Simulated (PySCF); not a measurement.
**CF4 (tetrafluoromethane) at 4 levels**

Wanted: a comparison of 4 runs (HF/3-21G, BHLYP/aug-cc-pVDZ, M06-L/aug-cc-pVDZ, wB97X/aug-cc-pVDZ) of CF4 (tetrafluoromethane). The job is set up through a Python script.

Program for the calculation: PySCF 2.14.0.

4 further runs of the same task are left out: 4 set aside as unsound or not needed. Runs told in other sessions of the task aren't counted.

**What is known from experiment.**

Reference works give the enthalpy of formation of the gas from the elements as −933.03 kJ/mol under standard conditions [1] and as −933.2 kJ/mol [2]; a compiled value for 0 K is −927.9 kJ/mol [3]. The last is the closest to a calculated reaction energy, but it still contains zero-point motion. That of the molecule amounts to roughly 45 kJ/mol and is offset only in part by that of the elements.

The mean static polarisability, from the dielectric constant, is compiled as 4.270 × 10⁻⁴⁰ C² m² J⁻¹ [5]. A compiled polarisability volume of 38.38 × 10⁻²⁵ cm³ [6] is the same quantity in other units, and the two agree. A dielectric measurement also takes in the vibrational polarisation, which is large for the strongly polar C–F bonds, so a purely electronic polarisability at fixed nuclei lies lower.

The compiled proton affinity is 529.3 kJ/mol [4]. X-ray photoelectron spectroscopy of the free molecule gave a C 1s binding energy of 301.8 ± 0.2 eV, a compiled value from work of 1970 [7].

Two values are less secure. The compiled F 1s binding energy, 695.0 ± 0.2 eV by the same technique [7], is an old one and lies somewhat below later determinations. The first ionisation energy is compiled as 16.0 eV [8], but CF₄⁺ dissociates promptly to CF₃⁺ and F, so this figure is unsuitable for comparison with an adiabatic energy.

Sources

[1] a printed reference work, on standard thermodynamic data of inorganic and organic substances
[2] a printed reference work, on thermochemical and physical properties of inorganic compounds
[3] a printed reference work, on standard thermodynamic properties of substances
[4] a printed reference work, on gas-phase proton affinities of small molecules
[5] a printed reference work, on molecular polarisabilities and hyperpolarisabilities of small molecules
[6] a printed reference work, on physical properties of adsorbate gases and vapors
[7] a printed reference work, on core-level binding energies of small gas molecules
[8] a printed reference work, on ionization and energy loss in detector gases

The runs below aren't set against these values.

**1. The molecule**

The species is CF4 (5 atoms), meant as a singlet with charge 0. SMILES: `FC(F)(F)F`. The C2–F4 distance was set to 1.713 Å, away from the relaxed value.

Bond lengths: F1–C2 1.318 Å, C2–F3 1.318 Å, C2–F5 1.318 Å. Angles: F1–C2–F3 109.5°, F1–C2–F5 109.5°, F3–C2–F5 109.5°. A long bond or contact: C2–F4 1.713 Å.

**2. A single-point energy at HF/3-21G (run 1)**

input.xyz

```xyz
5

F     -0.707905     0.256682     1.276860
C      0.152195     0.216682     0.279060
F      1.299695    -0.269918     0.707460
F     -0.464000    -0.786000    -0.966200
F      0.338795     1.434382    -0.189340
```

calc.py

```python
from pyscf import gto, scf

mol = gto.Mole()
mol.atom = 'input.xyz'
mol.verbose = 3
mol.spin = 0
mol.charge = 0
mol.max_memory = 1860
mol.basis = '3-21g'
mol.build()

myscf = scf.RHF(mol)
myscf.conv_tol = 1e-10
myscf.kernel()
if not myscf.converged:
    myscf = myscf.newton().run(myscf.mo_coeff, myscf.mo_occ)

e_tot = myscf.e_tot
print('Final energy', e_tot)
```

Command:

```console
$ OMP_NUM_THREADS=1 python calc.py
```

The log of the run:

```text
converged SCF energy = -433.221297817289
Final energy -433.2212978172886
```

It took 0.56 s on 1 thread of Arm Neoverse V2, shared host; peak memory 0.1 GiB.

**3. A single-point energy at BHLYP/aug-cc-pVDZ (run 2)**

run.py

```python
from pyscf import gto, dft

molecule = gto.M(
    atom='''
F     -1.337747     0.485059     2.412916
C      0.287607     0.409470     0.527347
F      2.456068    -0.510071     1.336906
F     -0.876833    -1.485325    -1.825853
F      0.640230     2.710589    -0.357801
''',
    unit='bohr',
    basis='aug-cc-pvdz',
    max_memory=1860,
    spin=0,
    charge=0,
    verbose=3,
)

myscf = dft.RKS(molecule)
myscf.xc = 'bhandhlyp'
myscf.conv_tol = 1e-10
myscf.grids.level = 5
myscf.kernel()
if not myscf.converged:
    myscf = myscf.newton().run(myscf.mo_coeff, myscf.mo_occ)

etot = myscf.e_tot
print('E = %.10f Eh' % etot)
```

Command:

```console
$ OMP_NUM_THREADS=1 python run.py
```

The log of the run:

```text
converged SCF energy = -437.315932998538
E = -437.3159329985 Eh
```

It took 21 s on 1 thread of Arm Neoverse V2, shared host; peak memory 0.62 GiB.

Run 3 isn't shown in full; the table further down has it.

**4. A single-point energy at wB97X/aug-cc-pVDZ (run 4)**

input.py

```python
from pyscf import gto, dft

mol = gto.M(
    atom=[
    ('F', (-0.707905, 0.256682, 1.276860)),
    ('C', (0.152195, 0.216682, 0.279060)),
    ('F', (1.299695, -0.269918, 0.707460)),
    ('F', (-0.464000, -0.786000, -0.966200)),
    ('F', (0.338795, 1.434382, -0.189340)),
],
    basis='aug-cc-pvdz',
    max_memory=1860,
    spin=0,
    verbose=3,
)

myscf = dft.RKS(mol, xc='wb97x')
myscf.grids.level = 5
myscf.conv_tol = 1e-10
myscf.kernel()
if not myscf.converged:
    myscf = myscf.newton().run(myscf.mo_coeff, myscf.mo_occ)

energy = myscf.e_tot
print('Final energy', energy)
```

Command:

```console
$ OMP_NUM_THREADS=1 python input.py
```

The log of the run:

```text
converged SCF energy = -437.398959010424
Final energy -437.3989590104238
```

Wall time 32 s (1 thread of Arm Neoverse V2, shared host); peak memory 0.62 GiB.

**5. All runs side by side**

| run | level | integration grid | energy (Eh) | dipole moment (D) | HOMO energy (eV) | LUMO energy (eV) | wall time |
| --- | --- | --- | --- | --- | --- | --- | --- |
| 1 | HF/3-21G | – | -433.221298 | 1.28 | -16.23 | 3.73 | 0.56 s |
| 2 | BHLYP/aug-cc-pVDZ | 5 | -437.315933 | 1.71 | -13.84 | -0.76 | 21 s |
| 3 | M06-L/aug-cc-pVDZ | 5 | -437.440110 | 1.71 | -9.73 | -2.83 | 45 s |
| 4 | wB97X/aug-cc-pVDZ | 5 | -437.398959 | 1.75 | -14.15 | 0.43 | 32 s |

**6. Summary of results**

| quantity | value |
| --- | --- |
| run 4: total energy | -437.39896 Eh |
| run 4: dipole moment | 1.75 D |
| run 4: HOMO energy | -14.15 eV |
| run 4: LUMO energy | 0.43 eV |
| run 4: HOMO–LUMO gap | 14.58 eV |

**Reading.** The dipole moment (its size) runs from 1.28 D (HF/3-21G) to 1.75 D (wB97X/aug-cc-pVDZ). The two ends differ in method and basis. The HOMO–LUMO gap runs from 6.90 eV (M06-L/aug-cc-pVDZ) to 19.95 eV (HF/3-21G). Totals of different functionals can't be ranked against each other. All runs together took 99 s, the longest 45 s.
